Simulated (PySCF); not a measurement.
# NClO (SMILES O=NCl) at BCCD(T)/STO-3G

Aim: the energy change on altering one bond length of NClO at BCCD(T)/STO-3G, from 2 runs. 

Program for the calculation: PySCF 2.14.0.

20 further runs of the same task are left out: 11 that didn't finish, 9 set aside as unsound or not needed.

**What is known from experiment.**

Nitrosyl chloride is a bent triatomic molecule in which nitrogen is the central atom, bonded to oxygen and to chlorine. The properties below refer to the gas and are compiled values from reference works.

The Cl–N–O angle is 113.3° in the r0 structure, which is an effective geometry for the ground vibrational level [6]. The rotational constants of that level are A0 = 2.849 cm⁻¹, B0 = 0.191 cm⁻¹ and C0 = 0.179 cm⁻¹ [6]. Since B0 and C0 differ by only 0.012 cm⁻¹ while A0 is some fifteen times larger, the molecule is a near-prolate asymmetric top. Its total dipole moment is 1.9 D [5], and its first ionisation energy is 10.87 ± 0.01 eV [4].

The enthalpy of formation of the gas from the elements is 51.71 kJ/mol at 298.15 K [1]; a second work lists the standard value as 51.7 kJ/mol [3]. For the ideal gas at 0 K it is 12.83 ± 0.2 kcal/mol [2], or about 54 kJ/mol. The difference of about 2 kJ/mol between the two temperatures is in line with the heat contents involved, as the elements together take up slightly more heat on warming than the compound does. Zero-point motion makes the 0 K enthalpy higher, by roughly 0.7 kcal/mol, than the static energy difference between the molecule and its elements.

Sources

[1] a printed reference work, on standard thermodynamic data of inorganic substances
[2] a printed reference work, on enthalpies of formation of small gas molecules
[3] a printed reference work, on standard thermodynamic properties of inorganic substances
[4] a printed reference work, on gas-phase ionization energies and ion thermochemistry of chlorine compounds
[5] a printed reference work, on dielectric and surface properties of inorganic substances
[6] a printed reference work, on rotational constants and geometry of small molecules

This is context; the session makes no direct comparison.

## 1. The molecule

NClO: 3 atoms, total charge 0, spin state singlet. SMILES: `O=NCl`. The shape is that of a GFN2-xTB optimisation.

Bond lengths: O1–N2 1.163 Å, N2–Cl3 1.793 Å. Angles: O1–N2–Cl3 115.6°.

## 2. The energy at BCCD(T)/STO-3G

calc.py

```python
# nitrosyl chloride
from pyscf import gto, scf, cc
from pyscf.cc.bccd import bccd_kernel_

mol = gto.Mole()
mol.atom = '''
O      1.881128    -0.616126     0.968768
N      0.011074    -1.041976    -0.105957
Cl    -1.892202     1.658121    -0.862811
'''
mol.verbose = 4
mol.basis = 'sto-3g'
mol.charge = 0
mol.unit = 'bohr'
mol.max_memory = 1860
mol.build()

mf = scf.RHF(mol)
mf.conv_tol = 1e-10
mf.kernel()
if not mf.converged:
    mf = mf.newton().run(mf.mo_coeff, mf.mo_occ)

mycc = cc.CCSD(mf, frozen=7).run()
mycc = bccd_kernel_(mycc, diis=True)
e_t = mycc.ccsd_t()
etot = mycc.e_tot + e_t
print('E(%s) = %.9f' % ('BCCD(T)', etot))
```

The run is started by

```
OMP_NUM_THREADS=1 python calc.py
```

Log:

```text
PySCF version 2.14.0

[INPUT] num. atoms = 3
[INPUT] num. electrons = 32
[INPUT] charge = 0
[INPUT] spin (= nelec alpha-beta = 2S) = 0
[INPUT] symmetry False subgroup None
[INPUT] Mole.unit = bohr
[INPUT] Symbol           X                Y                Z      unit          X                Y                Z       unit  Magmom
[INPUT]  1 O      0.995450068424  -0.326039838255   0.512649948269 AA    1.881128000000  -0.616126000000   0.968768000000 Bohr   0.0
[INPUT]  2 N      0.005860108434  -0.551389953526  -0.056070029737 AA    0.011074000000  -1.041976000000  -0.105957000000 Bohr   0.0
[INPUT]  3 Cl    -1.001310176857   0.877439846148  -0.456579918531 AA   -1.892202000000   1.658121000000  -0.862811000000 Bohr   0.0

nuclear repulsion = 89.0885651644245
number of shells = 11
number of NR pGTOs = 57
number of NR cGTOs = 19
basis = sto-3g
ecp = {}

[... 41 lines left out ...]
converged SCF energy = -582.066509286744
[... 12 lines left out ...]
Init t2, MP2 energy = -582.209840828874  E_corr(MP2) -0.143331542130786
[... 14 lines left out ...]
CCSD converged
[... 28 lines left out ...]
CCSD converged
[... 23 lines left out ...]
CCSD converged
[... 24 lines left out ...]
CCSD converged
[... 3 lines left out ...]
******** <class 'pyscf.cc.ccsd.CCSD'> ********
CC2 = 0
CCSD nocc = 9, nmo = 12
frozen orbitals 7
max_cycle = 50
direct = 0
conv_tol = 1e-07
conv_tol_normt = 1e-05
diis_space = 6
diis_start_cycle = 0
diis_start_energy_diff = 1e+09
Init E_corr(CCSD) = -0.164446654640224
cycle = 1  E_corr(CCSD) = -0.16444274491082  dE = 3.9097294e-06  norm(t1,t2) = 6.01929e-05
cycle = 2  E_corr(CCSD) = -0.164445072631791  dE = -2.32772097e-06  norm(t1,t2) = 9.7012e-06
cycle = 3  E_corr(CCSD) = -0.164444430219039  dE = 6.42412752e-07  norm(t1,t2) = 3.28875e-06
cycle = 4  E_corr(CCSD) = -0.164444616365342  dE = -1.86146303e-07  norm(t1,t2) = 1.77231e-06
cycle = 5  E_corr(CCSD) = -0.164444602282602  dE = 1.40827401e-08  norm(t1,t2) = 4.8402e-07
CCSD converged
E(CCSD) = -582.225039016084  E_corr = -0.164444602282602
BCC iter:    3  E:    -582.225039016084  dE:   -4.881e-07  |t1|:    7.536e-06
CCSD(T) correction = -0.00821493005771438
E(BCCD(T)) = -582.233253946
```

Wall time 1.1 s (1 thread of Intel Xeon Platinum 8259CL at 2.50GHz (Skylake/Cascade Lake), shared host); peak memory 0.1 GiB.

## 3. The distorted shape, same level

input.py

```python
from pyscf import gto, scf, cc
from pyscf.cc.bccd import bccd_kernel_

mol = gto.M(
    atom='''
O      1.499018    -1.040431     0.712898
N      0.509428    -1.265781     0.144178
Cl    -1.001310     0.877440    -0.456580
''',
    verbose=3,
    spin=0,
    basis='sto-3g',
    max_memory=1860,
)

calc0 = scf.RHF(mol)
calc0.conv_tol = 1e-10
calc0.kernel()
if not calc0.converged:
    calc0 = calc0.newton().run(calc0.mo_coeff, calc0.mo_occ)

mycc = cc.CCSD(calc0, frozen=7).run()
mycc = bccd_kernel_(mycc, diis=True)
e_t = mycc.ccsd_t()
energy = mycc.e_tot + e_t
print(f'total energy: {energy:.8f} hartree')
```

The run is started by

```
OMP_NUM_THREADS=1 python input.py
```

Log:

```text
converged SCF energy = -581.973400309749
E(CCSD) = -582.2009849550184  E_corr = -0.2275846452692713
BCCD loop starts.

[... 27 lines left out ...]
CCSD converged
[... 32 lines left out ...]
CCSD converged
[... 26 lines left out ...]
CCSD converged
[... 23 lines left out ...]
CCSD converged
[... 3 lines left out ...]
******** <class 'pyscf.cc.ccsd.CCSD'> ********
CC2 = 0
CCSD nocc = 9, nmo = 12
frozen orbitals 7
max_cycle = 50
direct = 0
conv_tol = 1e-07
conv_tol_normt = 1e-05
diis_space = 6
diis_start_cycle = 0
diis_start_energy_diff = 1e+09
Init E_corr(CCSD) = -0.238732530604386
cycle = 1  E_corr(CCSD) = -0.238732332392892  dE = 1.98211495e-07  norm(t1,t2) = 1.14688e-05
cycle = 2  E_corr(CCSD) = -0.238732344959765  dE = -1.25668738e-08  norm(t1,t2) = 2.92763e-06
CCSD converged
E(CCSD) = -582.2010639919052  E_corr = -0.2387323449597653
BCC iter:    4  E:    -582.201063991905  dE:   -1.113e-07  |t1|:    2.229e-06
CCSD(T) correction = -0.0180988970753516
total energy: -582.21916289 hartree
```

Wall time 1.4 s (1 thread of Intel Xeon Platinum 8259CL at 2.50GHz (Skylake/Cascade Lake), shared host); peak memory 0.1 GiB.

## 4. Summary of results

At BCCD(T)/STO-3G, 7 core orbitals frozen:

| quantity | value |
| --- | --- |
| first shape: total energy | -582.23325 Eh |
| first shape: correlation energy (7 core orbitals frozen) | -166.7 mEh |
| first shape: (T) correction | -8.21 mEh |
| distorted shape: total energy | -582.21916 Eh |
| distorted shape: correlation energy (7 core orbitals frozen) | -245.8 mEh |
| distorted shape: (T) correction | -18.10 mEh |
| energy change with the N2–Cl3 bond stretched from 1.793 to 2.690 Å | 0.383 eV |

In words: With the N2–Cl3 bond stretched from 1.793 to 2.690 Å the energy rises by 0.38 eV (8.8 kcal/mol). The first shape isn't relaxed at this level, so the change isn't measured from a minimum. A restricted reference can't describe the breaking bond well at this length. The minimal basis adds a large error of its own. The triples (first shape) make up 4.9 % of the correlation energy. The triples (distorted shape) make up 7.4 % of the correlation energy.
